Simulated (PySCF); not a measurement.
# GeCl2 (SMILES Cl[Ge]Cl): r2SCAN/aug-cc-pVDZ

What is the energy change on altering one bond length of GeCl2 at r2SCAN/aug-cc-pVDZ? Input form: a Python script.

The calculation is run with PySCF 2.14.0.

2 further runs of the same task are left out: 2 set aside as unsound or not needed.

**What is known from experiment.**

The values below come from reference works and concern the single bent molecule, in the gas except where a matrix is named.

Gas electron diffraction gives a Ge–Cl bond length of 2.183 Å and a Cl–Ge–Cl angle of 100.3° [2]. Both are thermal averages. Vibrational averaging makes the diffraction distance longer than the equilibrium distance r_e, by roughly 0.01 Å here, so it does not allow a direct test of r_e at the level of thousandths of an ångström.

For the ¹A₁ ground state in the gas, the symmetric stretch ν₁ is 391 cm⁻¹ and the bend ν₂ is 159 cm⁻¹ [3]. Raman spectra of the molecule isolated in solid N₂ at 5 K give ν₁ = 390 cm⁻¹ and ν₃ = 362 cm⁻¹ [4]. The ν₃ value thus belongs to a molecule perturbed by its host and is a looser guide to the free one.

The origin T₀₀ of the transition from ¹A₁ to the triplet ³B₁ lies at 22315.0 cm⁻¹ [3]. It connects vibrational ground levels, so its counterpart is an adiabatic singlet–triplet separation with zero-point energies included, not a vertical excitation.

The enthalpy of formation of the gas from the elements at 298 K is −171 ± 5 kJ/mol [1], which allows a check on energies only to within that margin.

Sources

[1] a printed reference work, on enthalpies of formation of free radicals
[2] a printed reference work, on gas-phase molecular structures, bond lengths and angles
[3] a printed reference work, on spectroscopy of triatomic heavy carbene analogs
[4] a printed reference work, on Raman vibrational frequencies of matrix-isolated small molecules

The runs below aren't set against these values.

**1. The system as given**

GeCl2: 3 atoms, total charge 0, spin state singlet. As SMILES, `Cl[Ge]Cl`. Geometry: relaxed at PBE0-D4/def2-TZVP.

Bond lengths: Cl1–Ge2 2.182 Å, Ge2–Cl3 2.182 Å. Angles: Cl1–Ge2–Cl3 100.0°.

**2. A single-point energy at r2SCAN/aug-cc-pVDZ**

Input file geometry.xyz:

```xyz
3

Cl    -0.065420    -1.681680     0.422740
Ge    -0.421210     0.067170    -0.832020
Cl     0.486630     1.614500     0.409270
```

Input file run.py:

```python
from pyscf import gto, dft

molecule = gto.Mole()
molecule.atom = 'geometry.xyz'
molecule.max_memory = 1860
molecule.basis = 'aug-cc-pvdz'
molecule.verbose = 3
molecule.build()

mf = dft.RKS(molecule, xc='r2scan')
mf.grids.level = 5
mf.conv_tol = 1e-10
mf.kernel()
if not mf.converged:
    mf = mf.newton().run(mf.mo_coeff, mf.mo_occ)

etot = mf.e_tot
print('E = %.10f Eh' % etot)
```

Run with:

```sh
$ OMP_NUM_THREADS=1 python run.py
```

Output:

```text
converged SCF energy = -2997.40236206605
E = -2997.4023620660 Eh
```

Wall time 36 s (1 thread of AMD EPYC (Zen 3), shared host); peak memory 0.46 GiB.

**3. The distorted shape**

Input file job.py:

```python
from pyscf import gto, dft

system = gto.Mole()
system.atom = '''
Cl     0.414243    -5.821757     2.695759
Ge    -0.795972     0.126933    -1.572290
Cl     0.919597     3.050963     0.773408
'''
system.verbose = 3
system.max_memory = 1860
system.unit = 'bohr'
system.spin = 0
system.basis = 'aug-cc-pvdz'
system.charge = 0
system.build()

myscf = dft.RKS(system)
myscf.xc = 'r2scan'
myscf.conv_tol = 1e-10
myscf.grids.level = 5
myscf.kernel()
if not myscf.converged:
    myscf = myscf.newton().run(myscf.mo_coeff, myscf.mo_occ)

e_tot = myscf.e_tot
print('E = %.10f Eh' % e_tot)
```

Run with:

```sh
$ OMP_NUM_THREADS=1 python job.py
```

Output:

```text
converged SCF energy = -2997.28914754653
E = -2997.2891475465 Eh
```

Run time: 47 s. Hardware: 1 thread of AMD EPYC (Zen 3), shared host; peak memory 0.46 GiB.

**4. What came out**

Level: r2SCAN/aug-cc-pVDZ.

| quantity | value |
| --- | --- |
| first shape: total energy | -2997.40236 Eh |
| first shape: dipole moment | 1.85 D |
| first shape: HOMO energy | -7.38 eV |
| first shape: LUMO energy | -3.85 eV |
| first shape: HOMO–LUMO gap | 3.53 eV |
| distorted shape: total energy | -2997.28915 Eh |
| distorted shape: dipole moment | 9.12 D |
| distorted shape: HOMO energy | -5.80 eV |
| distorted shape: LUMO energy | -5.54 eV |
| distorted shape: HOMO–LUMO gap | 0.27 eV |
| energy change with the Cl1–Ge2 bond stretched from 2.182 to 3.927 Å | 3.081 eV |

**Reading.** One bond (distorted shape) is far stretched, which a spin-restricted single reference describes badly; a broken-symmetry solution may lie lower. With the Cl1–Ge2 bond stretched from 2.182 to 3.927 Å the energy rises by 3.08 eV (297 kJ/mol). The first shape isn't relaxed at this level, so the change isn't measured from a minimum. A restricted reference can't describe the breaking bond well at this length. Mulliken charges (first shape) run from -0.37 on Cl1 to +0.75 on Ge2; in a basis this large or diffuse they mean little.
